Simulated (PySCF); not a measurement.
# One shape, several levels: C2H2O2 (glyoxal)

Wanted: a comparison of 4 runs (HF/STO-3G, HF/3-21G, B3LYP/6-31G*, SCS-MP2/aug-cc-pVDZ) of C2H2O2 (glyoxal). The job is set up through a Python script.

The calculation is run with PySCF 2.14.0.

3 further runs of the same task are left out: 3 set aside as unsound or not needed.

**Experimental background.**

The structural and thermochemical values given here for gaseous glyoxal are compiled in reference works.

Electron diffraction combined with ultraviolet spectroscopic data gives $r_g$ bond lengths of $1.526 \pm 0.003$ Å for C–C, $1.212 \pm 0.002$ Å for C=O and $1.132 \pm 0.008$ Å for C–H [1]. The accompanying angles are $121.2 \pm 0.2^\circ$ for C–C=O and $112.2 \pm 1.7^\circ$ for H–C–C [1].

Ultraviolet spectroscopy gives a C–H length $r_0$ of $1.109 \pm 0.008$ Å in the ground state $X\,^1A_g$ and $1.115 \pm 0.01$ Å in the excited state $A\,^1A_u$ [1]. The two states thus agree within their uncertainties. The ground-state $r_0$ is 0.023 Å shorter than $r_g$, and the different definitions probably account for much of this: $r_g$ is a thermal average of the internuclear distance, whereas $r_0$ is an effective length derived from ground-state rotational constants. Anharmonic stretching makes the C–H $r_g$ longer than the equilibrium distance by roughly 0.02 Å.

The standard enthalpy of formation of the gas from the elements is $-212$ kJ/mol [2]. A comparison with electronic energies requires thermal terms and the zero-point energy, which is roughly 90 kJ/mol for the molecule and is partly offset by that of the elements.

Sources

[1] a printed reference work, on structures of free polyatomic molecules
[2] a printed reference work, on standard thermodynamic properties of inorganic and organic substances

The runs below aren't set against these values.

## (1) The structure to begin with

C2H2O2 has 6 atoms, charge 0, and is taken as a singlet. As SMILES, `O=CC=O`. Geometry: relaxed at PBE0-D4/def2-TZVP. This is one conformer, not always the lowest.

Bond lengths: O1–C2 1.197 Å, C2–C3 1.519 Å, C3–O4 1.197 Å, C2–H5 1.108 Å, C3–H6 1.108 Å. Angles: O1–C2–C3 121.5°, C2–C3–O4 121.5°, O1–C2–H5 123.7°, C3–C2–H5 114.8°, C2–C3–H6 114.8°, O4–C3–H6 123.7°.

## (2) The energy at HF/STO-3G (run 1)

Contents of start.xyz:

```xyz
6
C2H2O2
O      1.138970    -0.294510    -1.255700
C      0.523200     0.330160    -0.440590
C     -0.523400    -0.330110     0.440390
O     -1.136970     0.293940     1.257630
H      0.661710     1.415330    -0.264310
H     -0.663500    -1.414820     0.262570
```

Contents of run.py:

```python
from pyscf import gto

system = gto.Mole()
system.atom = 'start.xyz'
system.basis = 'sto-3g'
system.max_memory = 1860
system.verbose = 4
system.charge = 0
system.build()

mf = system.RHF()
mf.conv_tol = 1e-10
mf.kernel()
if not mf.converged:
    mf = mf.newton().run(mf.mo_coeff, mf.mo_occ)

etot = mf.e_tot
print('E = %.10f Eh' % etot)
```

The run is started by

```
$ OMP_NUM_THREADS=1 python run.py
```

The program printed:

```text
PySCF version 2.14.0

[... 58 lines left out ...]
converged SCF energy = -223.579554030059
E = -223.5795540301 Eh
```

Run time: 0.62 s. Hardware: 1 thread of Arm Neoverse V2, shared host; peak memory 0.12 GiB.

## (3) A single-point energy at HF/3-21G (run 2)

Contents of run.py:

```python
from pyscf import gto

mol = gto.M(
    atom='''
O        1.138970      -0.294510      -1.255700
C        0.523200       0.330160      -0.440590
C       -0.523400      -0.330110       0.440390
O       -1.136970       0.293940       1.257630
H        0.661710       1.415330      -0.264310
H       -0.663500      -1.414820       0.262570
''',
    basis='3-21g',
    max_memory=1860,
    spin=0,
    verbose=3,
    charge=0,
)

mf = mol.RHF()
mf.conv_tol = 1e-10
mf.kernel()
if not mf.converged:
    mf = mf.newton().run(mf.mo_coeff, mf.mo_occ)

e_tot = mf.e_tot
print('Final energy', e_tot)
```

The run is started by

```
$ OMP_NUM_THREADS=1 python run.py
```

The program printed:

```text
converged SCF energy = -225.305712597674
Final energy -225.3057125976735
```

Wall time 0.69 s (1 thread of Arm Neoverse V2, shared host); peak memory 0.12 GiB.

Run 3 isn't shown in full; the table further down has it.

## (4) The energy at SCS-MP2/aug-cc-pVDZ (run 4)

Contents of calc.py:

```python
from pyscf import gto, scf, mp

molecule = gto.M(
    atom='''
O        1.138970      -0.294510      -1.255700
C        0.523200       0.330160      -0.440590
C       -0.523400      -0.330110       0.440390
O       -1.136970       0.293940       1.257630
H        0.661710       1.415330      -0.264310
H       -0.663500      -1.414820       0.262570
''',
    basis='aug-cc-pvdz',
    spin=0,
    max_memory=1860,
    verbose=3,
)

myscf = scf.RHF(molecule)
myscf.conv_tol = 1e-10
myscf.kernel()
if not myscf.converged:
    myscf = myscf.newton().run(myscf.mo_coeff, myscf.mo_occ)

pt = mp.MP2(myscf, frozen=4).run()
e_tot = myscf.e_tot + 1.2 * pt.e_corr_os + pt.e_corr_ss / 3
print('E = %.10f Eh' % e_tot)
```

The run is started by

```
$ OMP_NUM_THREADS=1 python calc.py
```

The program printed:

```text
converged SCF energy = -226.627183068762
E(RMP2) = -227.271386769746  E_corr = -0.64420370098395
E(SCS-RMP2) = -227.253703155647  E_corr = -0.626520086884229
E = -227.2537031556 Eh
```

It took 2.8 s on 1 thread of Arm Neoverse V2, shared host; peak memory 0.31 GiB.

## (5) All runs side by side

```tsv
run	level	integration grid	frozen core orbitals	energy (Eh)	dipole moment (D) of the reference	HOMO energy (eV)	LUMO energy (eV)	wall time
1	HF/STO-3G	–	–	-223.579554	0.00	-8.85	5.54	0.62 s
2	HF/3-21G	–	–	-225.305713	0.01	-11.49	1.59	0.69 s
3	B3LYP/6-31G* (spherical functions)	5	–	-227.813792	0.01	-7.28	-3.01	7.8 s
4	SCS-MP2/aug-cc-pVDZ	–	4	-227.253703	0.01	-11.92	0.98	2.8 s
```

## (6) Outcome

| quantity | value |
| --- | --- |
| run 4: total energy | -227.25370 Eh |
| run 4: dipole moment (Hartree–Fock density) | 0.01 D |
| run 4: HOMO energy (Hartree–Fock orbitals) | -11.92 eV |
| run 4: LUMO energy (Hartree–Fock orbitals) | 0.98 eV |
| run 4: HOMO–LUMO gap (Hartree–Fock orbitals) | 12.90 eV |
| run 4: correlation energy (4 core orbitals frozen) | -626.5 mEh |

In words: Over runs 1, 2, 3 the HOMO–LUMO gap runs from 4.27 eV (B3LYP/6-31G*) to 14.39 eV (HF/STO-3G). The two ends differ in method and basis. In run 1 the basis is minimal, so the values are rough. All runs together took 12 s, the longest 7.8 s.
